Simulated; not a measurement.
# HS (SMILES [SH]) at 6 levels

We compute a comparison of 6 runs (U-r2SCAN0/3-21G, UBHLYP/3-21G, UPBE0/3-21G, U-r2SCAN/cc-pVDZ, UPBE/cc-pVDZ, UCCSD/cc-pVDZ) of HS. 

The calculation is run with an electronic-structure code.

55 further runs of the same task are left out: 2 that didn't finish, 53 set aside as unsound or not needed.

**Experimental background.**

HS is a diatomic radical with a single S–H σ bond and an unpaired electron in a π orbital that is essentially a sulfur 3p lone-pair orbital. All values here are taken from reference works.

The ground-state bond length is 1.341 Å [9], in line with the usual equilibrium distance. The harmonic frequency of the same state is 2697.0 cm⁻¹ [9]; this is an older value, and later measurements run from about the same figure to some 15 cm⁻¹ above it. The bond dissociation energy D₀ is given as 3.53 eV [8], which is low against the usual value of about 3.6 eV. As a D₀, it is smaller than the well depth of a calculated potential curve by the zero-point energy, about 0.17 eV.

The bond is only weakly polar, with a dipole moment of 0.758 D [7].

Removing an electron from the π shell takes 10.4219 ± 0.0004 eV [4]. Adding one fills that shell and gives closed-shell HS⁻; the electron affinity is listed as 2.319 ± 0.01 eV [5] and as 2.314 eV [6], a difference that lies within the uncertainty of the first.

For the gas-phase enthalpy of formation, the values are 143.0 ± 0.8 kJ/mol at 298 K [3], 138.5 ± 8 kJ/mol at 298 K [2] and 145 ± 20 kJ/mol [1]. They span 6.5 kJ/mol and agree within their uncertainties, the first being much the most tightly bounded.

Sources

[1] a printed reference work, on thermochemical and electrochemical data tables
[2] a printed reference work, on heats of formation of free radicals
[3] a printed reference work, on enthalpies of formation of free radicals
[4] a printed reference work, on ionisation energies of gas-phase atoms and small molecules
[5] a printed reference work, on electron affinities from negative-ion charge transfer reactions
[6] a printed reference work, on electron affinities and ionization of atoms and molecules
[7] a printed reference work, on electric dipole moments of small molecules
[8] a printed reference work, on spectroscopic constants of diatomic molecules
[9] a printed reference work, on ab initio calculations of small molecule properties

The runs below aren't set against these values.

### 1 The structure to begin with

The species is HS (2 atoms), meant as a doublet with charge 0. SMILES: `[SH]`. The H2–S1 distance was set to 2.661 Å, away from the relaxed value.

### 2 A single-point energy at U-r2SCAN0/3-21G (run 1)

Input file run.yaml:

```yaml
crystal:
  periodic: [false, false, false]
  atoms:
    - {symbol: S, position_ang: [1.704028, -0.557009, 0.876269]}
    - {symbol: H, position_ang: [-0.568010, 0.185670, -0.292090]}
basis:
  gaussian:
    orbitals: 3-21G.json
magnetization:
  spin_polarized: true
  initial_magnetization: 1
hamiltonian:
  xc: {name: r2SCAN0}
accuracy: high
```

The basis set 3-21G is read from a file made from the Basis Set Exchange's data (not shown).

The run is started by

```bash
dft run run.yaml --threads 1 --pin off --max-ram 2610MiB --events-out events.jsonl --progress --plain --runs-dir runs
```

The log of the run:

```text
Warning: RAYON_NUM_THREADS=1 ignored (pool sized by the plan → 1); use --threads N
Functional definition: r2SCAN0
  name "r2SCAN0"
  parameter a = 0.25
  parameter k0 = 0.174
  parameter k1 = 0.065
  parameter a1 = 4.9479
  exchange = (1 - a)*r2scan_x(k0 = k0, k1 = k1, a1 = a1) + a*exact_x
  correlation = r2scan_c
264 factors; integrals over basis functions are off by at most 3.6e-9 eV
mean field evaluation 1: about -10789.1917 eV, gradient 1.2e1 eV
mean field evaluation 2: about -10782.5524 eV, gradient 2.5e1 eV
mean field evaluation 4: about -10791.4588 eV, gradient 2.3e0 eV
mean field evaluation 8: about -10791.4590 eV, gradient 2.3e0 eV
mean field evaluation 16: about -10792.3129 eV, gradient 9.2e-6 eV
mean field evaluation 32: about -10792.3129 eV, gradient 1.1e-5 eV
mean field evaluation 64: about -10789.8216 eV, gradient 6.7e0 eV
mean field -10792.31286948 eV, -396.6101826608 hartree, gradient 6.4e-8 eV, S^2 1.559720; 7 other end points of the search recorded, 0 dependent functions left out
reference -10792.31287010 eV, -396.6101826840 hartree; 9, 8 occupied and 6, 7 virtual orbitals, 264 factors
Total energy: -10792.31287010 eV, -396.6101826840 hartree
```

Wall time 5.4 s (1 thread of Arm Neoverse V2, shared host); peak memory 0.13 GiB.

### 3 A single-point energy at UBHLYP/3-21G (run 2)

Input file job.yaml:

```yaml
basis:
  gaussian:
    orbitals: 3-21G.json
crystal:
  periodic: [false, false, false]
  atoms:
    - symbol: S
      position_ang: [1.704028, -0.557009, 0.876269]
    - symbol: H
      position_ang: [-0.568010, 0.185670, -0.292090]
magnetization:
  spin_polarized: true
  initial_magnetization: 1
hamiltonian:
  xc: {name: BHLYP}
accuracy: high
```

The basis set 3-21G is read from a file made from the Basis Set Exchange's data (not shown).

The run is started by

```bash
dft run job.yaml --threads 1 --pin off --max-ram 2610MiB --events-out events.jsonl --progress --plain --runs-dir runs
```

The log of the run:

```text
Warning: RAYON_NUM_THREADS=1 ignored (pool sized by the plan → 1); use --threads N
Functional definition: BHLYP
  name "BHLYP"
  parameter a = 0.5
  exchange = (1 - a)*b88_x + a*exact_x
  correlation = lyp_c
264 factors; integrals over basis functions are off by at most 3.6e-9 eV
mean field evaluation 1: about -10790.5047 eV, gradient 1.1e1 eV
mean field evaluation 2: about -10787.0728 eV, gradient 2.2e1 eV
mean field evaluation 4: about -10792.7286 eV, gradient 2.1e0 eV
mean field evaluation 8: about -10792.7286 eV, gradient 2.1e0 eV
mean field evaluation 16: about -10793.7631 eV, gradient 6.5e-6 eV
mean field evaluation 32: about -10793.7631 eV, gradient 5.5e-8 eV
mean field evaluation 64: about -10792.9253 eV, gradient 3.4e-1 eV
mean field -10793.76310389 eV, -396.6634777924 hartree, gradient 4.7e-8 eV, S^2 1.598052; 9 other end points of the search recorded, 0 dependent functions left out
reference -10793.76312070 eV, -396.6634784103 hartree; 9, 8 occupied and 6, 7 virtual orbitals, 264 factors
Total energy: -10793.76312070 eV, -396.6634784103 hartree
```

Run time: 2.1 s. Hardware: 1 thread of Arm Neoverse V2, shared host.

Runs 3 to 5 aren't shown in full; the table further down has their settings and results.

### 4 A single-point energy at UCCSD/cc-pVDZ (run 6)

Input file molecule.yaml:

```yaml
crystal:
  periodic: [false, false, false]
  atoms:
    - {symbol: S, position_ang: [1.704028, -0.557009, 0.876269]}
    - {symbol: H, position_ang: [-0.568010, 0.185670, -0.292090]}
basis:
  gaussian: {orbitals: cc-pVDZ}
magnetization: {spin_polarized: true, initial_magnetization: 1}
correlation: {method: ccsd, frozen_orbitals: {H: 0, S: 5}}
accuracy: high
scf: {omitted_lower_state_checks: [cluster_reference, increment]}
```

The run is started by

```bash
dft run molecule.yaml --threads 1 --pin off --max-ram 2610MiB --events-out events.jsonl --progress --plain --runs-dir runs
```

The log of the run (excerpt; [...] marks lines left out):

```text
Warning: RAYON_NUM_THREADS=1 ignored (pool sized by the plan → 1); use --threads N
Functional definition: HF
  name "HF"
[...]
396 factors; integrals over basis functions are off by at most 3.1e-9 eV
[...]
mean field -10830.07775027 eV, -397.9980164320 hartree, gradient 2.4e-8 eV, S^2 1.690900; 16 other end points of the search recorded, 0 dependent functions left out
5 core orbitals not correlated: weight in the atoms' cores, before any rotation towards them, 1.000 or more for the frozen orbitals, at most 0.000 for the correlated occupied ones
reference -10830.07775027 eV, -397.9980164320 hartree; 4, 3 occupied and 14, 15 virtual orbitals, 396 factors
second order -2.32034633 eV of doubles, -0.00000000 eV of singles
cycle   1  -2.71723962 eV  change   -4.0e-1 eV  update   4.1e-2
[...]
cycle  32  -2.87954516 eV  change  -2.9e-10 eV  update  3.1e-10
Total energy: -10832.95729543 eV, -398.1038377649 hartree
Checks for a lower state left out: cluster_reference, increment
```

Wall time 0.7 s (1 thread of Arm Neoverse V2, shared host).

### 5 Overview of the runs

```
run             level  frozen core orbitals  energy (Eh)   ⟨S²⟩  wall time
  1   U-r2SCAN0/3-21G                     –  -396.610183  1.560      5.4 s
  2      UBHLYP/3-21G                     –  -396.663478  1.598      2.1 s
  3       UPBE0/3-21G                     –  -396.512842  1.565      1.8 s
  4  U-r2SCAN/cc-pVDZ                     –  -398.589258  1.506       12 s
  5      UPBE/cc-pVDZ                     –  -398.441502  1.468      3.9 s
  6     UCCSD/cc-pVDZ                     5  -398.103838  1.691      0.7 s
```

### 6 Summary of results

| quantity | value |
| --- | --- |
| run 6: total energy | -398.10384 Eh |
| run 6: correlation energy (5 core orbitals frozen) | -105.8 mEh |
| run 6: ⟨S²⟩ of the reference determinant | 1.691 |
| run 6: T1 diagnostic | 0.022 |

What this shows: Totals of different functionals can't be ranked against each other. Spin contamination of the reference: run 6 ⟨S²⟩ = 1.69, run 2 ⟨S²⟩ = 1.60, run 3 ⟨S²⟩ = 1.56, run 1 ⟨S²⟩ = 1.56, run 4 ⟨S²⟩ = 1.51, run 5 ⟨S²⟩ = 1.47. Where it is this large, the reference is a mixture of spin states, and values that rest on it are in doubt. All runs together took 26 s, the longest 12 s.
